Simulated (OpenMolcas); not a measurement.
**A workflow on BrF (SMILES FBr)**

Aim: a single-point energy (HF/ANO-S-MB), then the energy (CASSCF(6,4)/ANO-S-VTZP), then the energy (CASPT2(6,4)/ANO-S-VTZP) of BrF. 

The results are computed with OpenMolcas 26.06.

**Experimental background.**

All values here are compiled ones for gaseous BrF, better suited to checking a calculation broadly than to fine tests.

The bond length is given as 1.76 Å, mainly from molecular spectroscopy [4], and as 1.7556 Å [5]. The second is an older value, slightly below the usual equilibrium length of 1.76 Å, so its last two digits should carry little weight.

The bond dissociation energy is 59.4 kcal/mol at 298 K [9]. The same figure recurs elsewhere [10][11] and counts once; it is old, and some later compilations give more. A static calculation without spin-orbit coupling should come out roughly 4 kcal/mol higher, mostly because of the splitting in atomic bromine. Zero-point energy, about 1 kcal/mol, is nearly cancelled by the thermal correction to 298 K.

The formation enthalpy is −58.6 kJ/mol at 298.15 K [1], −12.1 ± 0.4 kcal/mol (about −51 kJ/mol) at 0 K [3], and −93.8 kJ/mol in another compilation [2]. The first two agree once the heat content of the elements, chiefly condensed bromine, is allowed for. Combined with the enthalpies of the gaseous atoms, −58.6 kJ/mol also reproduces the dissociation energy above, whereas −93.8 kJ/mol would require a bond stronger by some 35 kJ/mol and is doubtful.

The dipole moment is listed as 1.42 D [6] and 1.29 D [7]. The lower figure is an old microwave value, and later measurements support the higher.

The ⁷⁹Br quadrupole coupling is 1089.0 MHz in magnitude [8], an old value that tests the size of the computed field gradient but not its sign.

Sources

[1] a printed reference work, on standard electrode potentials and thermochemical data tables
[2] a printed reference work, on standard thermodynamic properties of inorganic substances
[3] a printed reference work, on enthalpies of formation of small gas molecules
[4] a printed reference work, on bond energies and bond lengths of simple molecules
[5] a printed reference work, on bond force constants and lengths of diatomic molecules
[6] a printed reference work, on molecular shape, bond polarity and dipole moments
[7] a printed reference work, on preparation and properties of halogen fluorides
[8] a printed reference work, on nuclear quadrupole coupling in diatomic halides
[9] a printed reference work, on bond dissociation energies of gaseous molecules
[10] a printed reference work, on lone pairs, electronegativity and diatomic bond energies
[11] a printed reference work, on thermodynamic properties of gaseous interhalogen compounds

The runs below aren't set against these values.

## Step 1: Starting point

BrF: 2 atoms, total charge 0, spin state singlet. SMILES: `FBr`. Geometry: relaxed at PBE0-D4/def2-TZVP.

Bond lengths: F1–Br2 1.754 Å.

## Step 2: The energy at HF/ANO-S-MB (run 1)

geom.xyz reads:

```xyz
2

F      0.000000     0.000000     0.023210
Br     0.000000     0.000000     1.776730
```

step1.inp reads:

```
&GATEWAY
  Coord=geom.xyz
  Basis=ANO-S-MB
  Group=NoSym

&SEWARD

&SCF
  PrOrbitals=1 1
```

Launch:

```console
export MOLCAS_MEM=1860
pymolcas step1.inp > step1.log
```

Output:

```text
--- Start Module: gateway ---
[...]
--- Stop Module: gateway /rc=_RC_ALL_IS_WELL_ ---
--- Start Module: seward ---
[...]
      Basis functions           23
--- Stop Module: seward /rc=_RC_ALL_IS_WELL_ ---
--- Start Module: scf ---
[...]
       Convergence after   7 Iterations
[...]
::    Total SCF energy                              -2671.7609334465
[...]
      Total spin, S                                     0.0000000000
[...]
      Total electronic charge=   44.000000
      Total            charge=   -0.000000
[...]
      Dipole Moment (debye):
      Origin of the operator (angstrom)=    0.0000    0.0000    1.4365
                   X= -3.0993E-17               Y= -3.9444E-18               Z=  1.4694E+00           Total=  1.4694E+00
      Quadrupole Moment (debye*angstrom):
[...]
--- Stop Module: scf /rc=_RC_ALL_IS_WELL_ ---
[...]
```

Run time: 1.7 s. Hardware: 1 thread of Intel Xeon 6975P-C (Granite Rapids), shared host; peak memory 0.37 GiB.

## Step 3: The energy at CASSCF(6,4)/ANO-S-VTZP (run 2)

geom.xyz is that of step 2.

step2.input reads:

```
&GATEWAY
Coord = geom.xyz
Basis = ANO-S-MB
Group = NoSym
&SEWARD
&RASSCF
FileOrb = $CurrDir/step1.ScfOrb
Spin = 1
Nactel = 6 0 0
Inactive = 19
Ras2 = 4
OrbListing = Nothing
>>> COPY $Project.RunFile RUNFIL1
>>> COPY $Project.RasOrb INPORB
&GATEWAY
Coord = geom.xyz
Basis = ANO-S-VTZP
Group = NoSym
&SEWARD
>>> COPY $Project.RunFile RUNFIL2
&EXPBAS
&RASSCF
FileOrb = $Project.ExpOrb
Spin = 1
Nactel = 6 0 0
Inactive = 19
Ras2 = 4
OrbListing = Nothing
OrbAppear = Compact
```

Launch:

```console
export MOLCAS_MEM=1860
pymolcas step2.input > step2.log
```

Output:

```text
--- Start Module: gateway ---
[...]
--- Stop Module: gateway /rc=_RC_ALL_IS_WELL_ ---
[...]
      Basis functions           23
[...]
      Number of active orbitals                  4
[...]
      Spin quantum number                      0.0
[...]
      Active orbitals                            4
[...]
      Number of CSFs                            10
[...]
      Number of root(s) required                 1
[...]
      Convergence after  9 iterations
[...]
      printout of CI-coefficients larger than  0.05 for root  1
      energy=   -2671.800116
      conf/sym  1111     Coeff  Weight
             1  2220  -0.97703 0.95459
            10  0222   0.20548 0.04222
      Natural orbitals and occupation numbers for root  1
      sym 1:   1.915552   1.996811   1.996811   0.090826
      ************************************************************************************************************************
      *                                                    Final results                                                     *
[...]
::    RASSCF root number  1 Total energy:  -2671.80011581
[...]
      Basis functions           59
[...]
--- Start Module: expbas ---
[...]
--- Stop Module: expbas /rc=_RC_ALL_IS_WELL_ ---
--- Start Module: rasscf ---
[...]
      Convergence after 14 iterations
[...]
      Natural orbitals and occupation numbers for root  1
      sym 1:   1.944070   1.998790   1.998790   0.058349
      ************************************************************************************************************************
      *                                                    Final results                                                     *
[...]
::    RASSCF root number  1 Total energy:  -2671.87884459
[...]
      Total electronic charge=   44.000000
      Total            charge=   -0.000000
[...]
      Dipole Moment (debye):
      Origin of the operator (angstrom)=    0.0000    0.0000    1.4365
                   X= -4.8339E-10               Y= -1.7639E-08               Z=  1.2394E+00           Total=  1.2394E+00
      Quadrupole Moment (debye*angstrom):
[...]
--- Stop Module: rasscf /rc=_RC_ALL_IS_WELL_ ---
[...]
```

Wall time 4.2 s (1 thread of Intel Xeon 6975P-C (Granite Rapids), shared host); peak memory 0.39 GiB.

## Step 4: The energy at CASPT2(6,4)/ANO-S-VTZP (ipea shift 0.25 Eh, pt2 variant SS) (run 3)

geom.xyz is that of step 3.

step3.input reads:

```
* BrF CASPT2
&GATEWAY
Coord=geom.xyz
Basis=ANO-S-VTZP
Group=NoSym
&SEWARD
&RASSCF
FileOrb=$CurrDir/step2.RasOrb
Spin=1
Nactel=6 0 0
Inactive=19
Ras2=4
OrbListing=Nothing
OrbAppear=Compact
&CASPT2
Imaginary=0.2
```

Launch:

```console
export MOLCAS_MEM=1860
pymolcas step3.input > step3.log
```

Output:

```text
--- Start Module: gateway ---
[...]
--- Stop Module: gateway /rc=_RC_ALL_IS_WELL_ ---
[...]
      Basis functions           59
[...]
--- Start Module: rasscf ---
[...]
      Number of active orbitals                  4
[...]
      Spin quantum number                      0.0
[...]
      Active orbitals                            4
[...]
      Number of CSFs                            10
[...]
      Number of root(s) required                 1
[...]
      Convergence after  4 iterations
[...]
      printout of CI-coefficients larger than  0.05 for root  1
      energy=   -2671.878845
      conf/sym  1111     Coeff  Weight
             1  2220  -0.98530 0.97083
            10  0222   0.16723 0.02796
      Natural orbitals and occupation numbers for root  1
      sym 1:   1.944071   1.998790   1.998790   0.058348
      ************************************************************************************************************************
      *                                                    Final results                                                     *
[...]
::    RASSCF root number  1 Total energy:  -2671.87884459
[...]
      Total electronic charge=   44.000000
      Total            charge=   -0.000000
[...]
      Dipole Moment (debye):
      Origin of the operator (angstrom)=    0.0000    0.0000    1.4365
                   X=  1.1050E-10               Y=  4.1173E-09               Z=  1.2395E+00           Total=  1.2395E+00
      Quadrupole Moment (debye*angstrom):
[...]
--- Stop Module: rasscf /rc=_RC_ALL_IS_WELL_ ---
--- Start Module: caspt2 ---
[...]
      E2 (Variational):          -0.3271441999
      Total energy:           -2672.2059887942
[...]
      Reference weight:           0.92053
[...]
::    CASPT2 Root  1     Total energy:  -2672.20598879
[...]
--- Stop Module: caspt2 /rc=_RC_ALL_IS_WELL_ ---
[...]
```

Run time: 2.3 s. Hardware: 1 thread of Intel Xeon 6975P-C (Granite Rapids), shared host; peak memory 0.39 GiB.

## Step 5: Summary of results

| quantity | value |
| --- | --- |
| run 1, HF/ANO-S-MB: total energy | -2671.76093 Eh |
| run 1, HF/ANO-S-MB: dipole moment | 1.47 D |
| run 1, HF/ANO-S-MB: HOMO energy | -12.89 eV |
| run 1, HF/ANO-S-MB: LUMO energy | 1.51 eV |
| run 1, HF/ANO-S-MB: HOMO–LUMO gap | 14.41 eV |
| run 2, CASSCF(6,4)/ANO-S-VTZP: total energy | -2671.87884 Eh |
| run 2, CASSCF(6,4)/ANO-S-VTZP: dipole moment (CASSCF density) | 1.24 D |
| run 3, CASPT2(6,4)/ANO-S-VTZP: total energy | -2672.20599 Eh |
| run 3, CASPT2(6,4)/ANO-S-VTZP: dipole moment (CASSCF density) | 1.24 D |
